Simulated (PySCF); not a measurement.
# PF5: electronic structure in real space

For PF5, the scripts below analyse its density (charges, bond critical points, surface potential), see where an electron leaves and enters and measure its response to a uniform field.

The runs use PySCF 2.14.0; levels as typed in each script, gas phase, geometry from GFN2-xTB.

## 1. The system as given

SMILES `FP(F)(F)(F)F`, 6 atoms, charge 0, spin multiplicity 1.

Bond lengths: F1–P2 1.589 Å, P2–F3 1.560 Å, P2–F4 1.559 Å, P2–F5 1.559 Å, P2–F6 1.589 Å. Angles: F1–P2–F3 90.0°, F1–P2–F4 90.0°, F1–P2–F5 90.0°, F1–P2–F6 179.9°, F3–P2–F4 119.9°, F3–P2–F5 120.0°, F3–P2–F6 90.0°, F4–P2–F5 120.1°, F4–P2–F6 90.0°, F5–P2–F6 90.0°.

Geometry (Å):

| atom | x (Å) | y (Å) | z (Å) |
| --- | --- | --- | --- |
| F1 | -1.5888 | 0.0008 | -0.0004 |
| P2 | 0.0000 | 0.0002 | -0.0004 |
| F3 | 0.0002 | -0.4054 | 1.5055 |
| F4 | 0.0001 | -1.1039 | -1.1017 |
| F5 | -0.0004 | 1.5068 | -0.4020 |
| F6 | 1.5889 | 0.0014 | -0.0007 |

## 2. Density, bond paths and surface potential (B3LYP/def2-svpd)

Input file input.py:

```python
import numpy as np
from pyscf import gto, scf, dft
from pyscf.scf import atom_ks, atom_hf
from scipy.linalg import block_diag

def solve(mol, dm0=None, hcore=None):
    mf = (dft.UKS if mol.spin else dft.RKS)(mol, xc='b3lyp')
    mf.grids.level = 3
    mf = mf.density_fit(auxbasis='def2-universal-jkfit')
    mf.conv_tol, mf.max_cycle = 1e-8, 80
    if hcore is not None:
        mf.get_hcore = lambda *args: hcore
    mf.kernel(dm0)
    if not mf.converged:
        mf = mf.newton().run(mf.mo_coeff, mf.mo_occ, max_cycle=30)
    assert mf.converged, 'SCF not converged'
    return mf

mol = gto.M(atom='''
F     -1.58882     0.00084    -0.00041
P      0.00004     0.00016    -0.00042
F      0.00024    -0.40540     1.50551
F      0.00008    -1.10388    -1.10168
F     -0.00042     1.50681    -0.40203
F      1.58886     0.00136    -0.00069
''', basis='def2-svpd', charge=0, spin=0, verbose=4)
mf = solve(mol)
mf.analyze()
# spherically averaged free atoms, for the promolecule
atm = atom_ks.get_atm_nrks(mol, xc='b3lyp')
pro = block_diag(*[(atm[a[0]][2] * atm[a[0]][3]) @ atm[a[0]][2].T for a in mol._atom])
np.savez('result.npz', e=mf.e_tot, c=mf.mo_coeff, occ=mf.mo_occ, eps=mf.mo_energy, pro=pro, dip=mf.dip_moment(verbose=0), s2=mf.spin_square()[0])
```

On the command line:

```bash
> OMP_NUM_THREADS=1 python input.py
```

## 4. Removing and adding an electron (B3LYP/def2-svpd)

input.py, as its differences from that of step 2:

```diff
@@ -27,3 +27,12 @@
 mf = solve(mol)
-mf.analyze()
+out = dict(e0=mf.e_tot, dm0=mf.make_rdm1(), c=mf.mo_coeff, occ=mf.mo_occ, eps=mf.mo_energy)
+for name, dq, spin in [('cation', 1, 1)]:
+    ion = mol.copy().set(charge=mol.charge + dq, spin=spin).build()
+    mi = solve(ion)
+    if spin and dq > 0 and mol.nao < 130:
+        c, _, stable, _ = mi.stability(return_status=True)
+        if not stable:
+            mi = solve(ion, mi.make_rdm1(c, mi.mo_occ))
+    print(name, 'vertical energy change / eV', (mi.e_tot - mf.e_tot) * 27.211386)
+    out.update({'e_' + name: mi.e_tot, 'dm_' + name: mi.make_rdm1(), 's2_' + name: mi.spin_square()[0], 'eps_' + name: mi.mo_energy, 'occ_' + name: mi.mo_occ})
 # spherically averaged free atoms, for the promolecule
@@ -31,2 +40,2 @@
 pro = block_diag(*[(atm[a[0]][2] * atm[a[0]][3]) @ atm[a[0]][2].T for a in mol._atom])
-np.savez('result.npz', e=mf.e_tot, c=mf.mo_coeff, occ=mf.mo_occ, eps=mf.mo_energy, pro=pro, dip=mf.dip_moment(verbose=0), s2=mf.spin_square()[0])
+np.savez('result.npz', pro=pro, **out)
```

## 5. Response to an electric field (B3LYP/def2-svpd)

input.py, as its differences from that of step 4:

```diff
@@ -26,13 +26,10 @@
 ''', basis='def2-svpd', charge=0, spin=0, verbose=4)
+field = np.array([0.004, 0.0, 0.0])  # atomic units
+mol.set_common_orig(mol.atom_charges() @ mol.atom_coords() / mol.atom_charges().sum())
 mf = solve(mol)
-out = dict(e0=mf.e_tot, dm0=mf.make_rdm1(), c=mf.mo_coeff, occ=mf.mo_occ, eps=mf.mo_energy)
-for name, dq, spin in [('cation', 1, 1)]:
-    ion = mol.copy().set(charge=mol.charge + dq, spin=spin).build()
-    mi = solve(ion)
-    if spin and dq > 0 and mol.nao < 130:
-        c, _, stable, _ = mi.stability(return_status=True)
-        if not stable:
-            mi = solve(ion, mi.make_rdm1(c, mi.mo_occ))
-    print(name, 'vertical energy change / eV', (mi.e_tot - mf.e_tot) * 27.211386)
-    out.update({'e_' + name: mi.e_tot, 'dm_' + name: mi.make_rdm1(), 's2_' + name: mi.spin_square()[0], 'eps_' + name: mi.mo_energy, 'occ_' + name: mi.mo_occ})
+out = dict(dm0=mf.make_rdm1(), d0=mf.dip_moment(unit='AU'), e0=mf.e_tot)
+for name, sign in (('p', 1), ('m', -1)):
+    h = mf.get_hcore() + sign * np.einsum('x,xij->ij', field, mol.intor('int1e_r'))
+    mi = solve(mol, mf.make_rdm1(), h)
+    out.update({'dm' + name: mi.make_rdm1(), 'd' + name: mi.dip_moment(unit='AU'), 'e' + name: mi.e_tot})
 # spherically averaged free atoms, for the promolecule
```

(Steps that only read results are left out.)

What does the calculation give? Wanted: dipole moment; HOMO, LUMO; polarisability along the field.

As calculated:

| quantity | value |
| --- | --- |
| dipole moment (B3LYP/def2-svpd) | 0.01 D |
| HOMO, LUMO (B3LYP/def2-svpd) | -12.03, -0.88 eV |
| polarisability along the field (B3LYP/def2-svpd) | 27.2 bohr³ |

What this shows: At B3LYP/def2-svpd: The highest Hirshfeld charge is on P2 (+0.68 e), the lowest on F1 and F6 (−0.17 e). All values hold at the given geometry, in the gas phase.

**Sources of the measured values.**

Phosphorus pentafluoride is a trigonal bipyramidal molecule with two axial and three equatorial fluorine atoms; the values below are compiled ones for the gas. Gas electron diffraction gives P–F distances of $1.577\ \text{Å}$ for the axial bonds and $1.534\ \text{Å}$ for the equatorial bonds [6], a difference of $0.043\ \text{Å}$.

The vibrational fundamentals include $\nu_1 = 816\ \text{cm}^{-1}$ and $\nu_3 = 947\ \text{cm}^{-1}$ [1]. The average dipole polarizability in the ground state is $6.10 \times 10^{-24}\ \text{cm}^3$ [5]. Against a static calculation, vibrational averaging lengthens the diffraction distances slightly, anharmonicity lowers the stretching fundamentals by roughly 1%, and any vibrational part of the polarizability adds to the electronic part.

The $^{19}\text{F}$ NMR shift is $-72\ \text{ppm}$ relative to $\text{CFCl}_3$ [7]. Axial and equatorial fluorines exchange rapidly on the NMR timescale, so this shift is an average over both kinds of site.

For the standard enthalpy of formation of the gas from the elements, reference works give $-1594.4\ \text{kJ/mol}$ [4], $-1593\ \text{kJ/mol}$ [3] and an older value of $-1576.95\ \text{kJ/mol}$ [2]. The last is less negative than the first by $17.45\ \text{kJ/mol}$, which is close to the enthalpy difference between white and red phosphorus. The two figures may therefore refer to different forms of the element, and a calculated enthalpy should be compared with them only after the reference form has been matched.

Sources

[1] a printed reference work, on rotational constants, vibrational frequencies and rotation barriers of molecules
[2] a printed reference work, on standard thermochemical data of inorganic and organic substances
[3] a printed reference work, on group V pentafluorides as organic fluorinating agents
[4] a printed reference work, on standard thermochemical data of inorganic substances
[5] a printed reference work, on average electric dipole polarizabilities of molecules
[6] a printed reference work, on gas-phase molecular structures of inorganic molecules
[7] a printed reference work, on NMR chemical shifts and coupling constants of heteronuclei

Timing: 3 timed runs behind this (inputs of 6 atoms) took 6.2 to 22 s of wall time each, on one thread of AMD EPYC 9R45 (Zen 5). The hosts were shared with other jobs.
